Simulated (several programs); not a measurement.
## Many methods on one cell: MgO (rocksalt)

Measured values to be reproduced:
- volume: 9.347 Å³ an atom (from the lattice constants; cubic a; 300 K; a printed reference work on crystallographic data and neutron monochromator reference tables)

MgO built on the rocksalt prototype, relaxed with r2SCAN in the unnamed code, was computed with several methods. It is cubic, Fm-3m (No. 225); a = 4.204 Å in the conventional setting, 9.29 Å³ an atom. Mg is surrounded by 6 O at 2.10 Å; O is surrounded by 6 Mg at 2.10 Å. Spin-unpolarised throughout.

```xyz
2
Lattice="0.0000 2.1022 2.1022 2.1022 0.0000 2.1022 2.1022 2.1022 0.0000" Properties=species:S:1:pos:R:3 pbc="T T T"
Mg    0.0000    0.0000    0.0000
O     2.1022    2.1022    2.1022
```

Gaps and times are for a single point on this cell; volume and bulk modulus come from each method's own relaxation or energy curve at fixed shape. Times are rough, from shared hosts (Arm Neoverse N1; Arm Neoverse V2; Intel Xeon 6975P-C), and each method has its own mesh and cell size. A dagger marks a closed or tiny gap in a crystal that DFT finds insulating: a failure of the method or a wrong SCF state. PM6 (MOPAC), PM7 (MOPAC), GFN1-xTB (tblite), GFN2-xTB (tblite) treat a cluster of cells at its zone centre, which samples few k points: where these miss a band edge, the gap comes out too large for that reason alone. Gaps from k meshes are read at a limited set of points (mesh, symmetry points, PBE's band edges), so each method's own least gap may be somewhat smaller. xTB and the PM methods were fitted mostly to molecules, and can miss a solid's gap by electronvolts. Minimal bases can be far off for gaps. Times of the plane-wave ladder aren't listed, since it ran on unlike processors and cards. GLLB-SC's gap includes the derivative discontinuity. G0W0 is at finite bands, cutoff and mesh. d marks a direct gap, i an indirect one (no mark: not told apart), a dash a value that wasn't computed or didn't pass its checks.

```json
{"method": "PBEsol", "kind": "semilocal", "gap (eV)": "–", "own volume (Å³/atom)": "9.36", "bulk modulus (GPa)": "–", "atoms computed": "2", "processor time": "–"}
{"method": "light PBE (260 eV and a coarse mesh)", "kind": "light plane-wave", "gap (eV)": "4.61 d", "own volume (Å³/atom)": "–", "bulk modulus (GPa)": "–", "atoms computed": "2", "processor time": "0.3 s"}
{"method": "PBE", "kind": "semilocal", "gap (eV)": "4.80 d", "own volume (Å³/atom)": "9.62", "bulk modulus (GPa)": "149", "atoms computed": "2", "processor time": "–"}
{"method": "LDA", "kind": "semilocal", "gap (eV)": "4.71 d", "own volume (Å³/atom)": "8.99", "bulk modulus (GPa)": "–", "atoms computed": "2", "processor time": "–"}
{"method": "r2SCAN", "kind": "semilocal", "gap (eV)": "5.68 d", "own volume (Å³/atom)": "9.29", "bulk modulus (GPa)": "167", "atoms computed": "2", "processor time": "–"}
{"method": "GFN1-xTB (tblite)", "kind": "tight binding", "gap (eV)": "0.03†", "own volume (Å³/atom)": "–", "bulk modulus (GPa)": "–", "atoms computed": "cluster", "processor time": "–"}
{"method": "GLLB-SC (GPAW)", "kind": "model potential", "gap (eV)": "8.08", "own volume (Å³/atom)": "–", "bulk modulus (GPa)": "–", "atoms computed": "2", "processor time": "–"}
{"method": "GFN2-xTB (tblite)", "kind": "tight binding", "gap (eV)": "0.87†", "own volume (Å³/atom)": "–", "bulk modulus (GPa)": "–", "atoms computed": "cluster", "processor time": "–"}
{"method": "PBE/SZV (CP2K)", "kind": "small basis", "gap (eV)": "2.15 d", "own volume (Å³/atom)": "–", "bulk modulus (GPa)": "–", "atoms computed": "2", "processor time": "–"}
{"method": "PM7 (MOPAC)", "kind": "semi-empirical", "gap (eV)": "3.39", "own volume (Å³/atom)": "–", "bulk modulus (GPa)": "–", "atoms computed": "cluster", "processor time": "–"}
{"method": "G0W0@LDA (140 eV screening cutoff)", "kind": "many-body", "gap (eV)": "7.22", "own volume (Å³/atom)": "–", "bulk modulus (GPa)": "–", "atoms computed": "2", "processor time": "–"}
{"method": "G0W0@PBE (260 eV screening cutoff)", "kind": "many-body", "gap (eV)": "7.37", "own volume (Å³/atom)": "–", "bulk modulus (GPa)": "–", "atoms computed": "2", "processor time": "–"}
{"method": "PBE/single zeta (GPAW)", "kind": "small basis", "gap (eV)": "4.36 d", "own volume (Å³/atom)": "–", "bulk modulus (GPa)": "–", "atoms computed": "2", "processor time": "–"}
{"method": "PBE/DZVP (CP2K)", "kind": "small basis", "gap (eV)": "4.65 d", "own volume (Å³/atom)": "–", "bulk modulus (GPa)": "–", "atoms computed": "2", "processor time": "–"}
{"method": "LC-ωPBE", "kind": "hybrid", "gap (eV)": "12.21 d", "own volume (Å³/atom)": "–", "bulk modulus (GPa)": "–", "atoms computed": "2", "processor time": "–"}
{"method": "PM6 (MOPAC)", "kind": "semi-empirical", "gap (eV)": "3.20", "own volume (Å³/atom)": "–", "bulk modulus (GPa)": "–", "atoms computed": "cluster", "processor time": "–"}
{"method": "HSE06", "kind": "hybrid", "gap (eV)": "6.54 d", "own volume (Å³/atom)": "9.27", "bulk modulus (GPa)": "–", "atoms computed": "2", "processor time": "–"}
{"method": "DDH-PBE0", "kind": "hybrid", "gap (eV)": "7.92 d", "own volume (Å³/atom)": "–", "bulk modulus (GPa)": "–", "atoms computed": "2", "processor time": "–"}
{"method": "r2SCAN0", "kind": "hybrid", "gap (eV)": "7.88 d", "own volume (Å³/atom)": "–", "bulk modulus (GPa)": "–", "atoms computed": "2", "processor time": "–"}
{"method": "PBE0", "kind": "hybrid", "gap (eV)": "7.28 d", "own volume (Å³/atom)": "–", "bulk modulus (GPa)": "–", "atoms computed": "2", "processor time": "–"}
{"method": "G0W0@HSE06 (180 eV screening cutoff)", "kind": "many-body", "gap (eV)": "8.14", "own volume (Å³/atom)": "–", "bulk modulus (GPa)": "–", "atoms computed": "2", "processor time": "–"}
{"method": "G0W0@r2SCAN (180 eV screening cutoff)", "kind": "many-body", "gap (eV)": "7.78", "own volume (Å³/atom)": "–", "bulk modulus (GPa)": "–", "atoms computed": "2", "processor time": "–"}
{"method": "G0W0@PBE0 (180 eV screening cutoff)", "kind": "many-body", "gap (eV)": "8.34", "own volume (Å³/atom)": "–", "bulk modulus (GPa)": "–", "atoms computed": "2", "processor time": "–"}
```

Against HSE06 (6.54 eV) and with closed or daggered gaps left aside, the nearest gap at the points sampled is that of G0W0@LDA (140 eV screening cutoff) (+0.68 eV) and the farthest that of LC-ωPBE (+5.67 eV). HSE06 is only a yardstick of convenience: for gaps this wide it usually falls short of measured ones, so a larger value can be the better one.

Volumes against r2SCAN's: PBEsol +0.7 %, PBE +3.5 %, LDA -3.2 %, HSE06 -0.2 %.

Comparison with experiment:
- Volume, measured 9.347 Å³ an atom: PBEsol +0.1 %, PBE +2.9 %, LDA -3.8 %, r2SCAN -0.6 %, HSE06 -0.8 %.
The calculations are for a static lattice; samples hold vibrations, temperature and, in optical gaps, excitons. A measured value is shown where most reports agree with it, and only for the quantities listed.
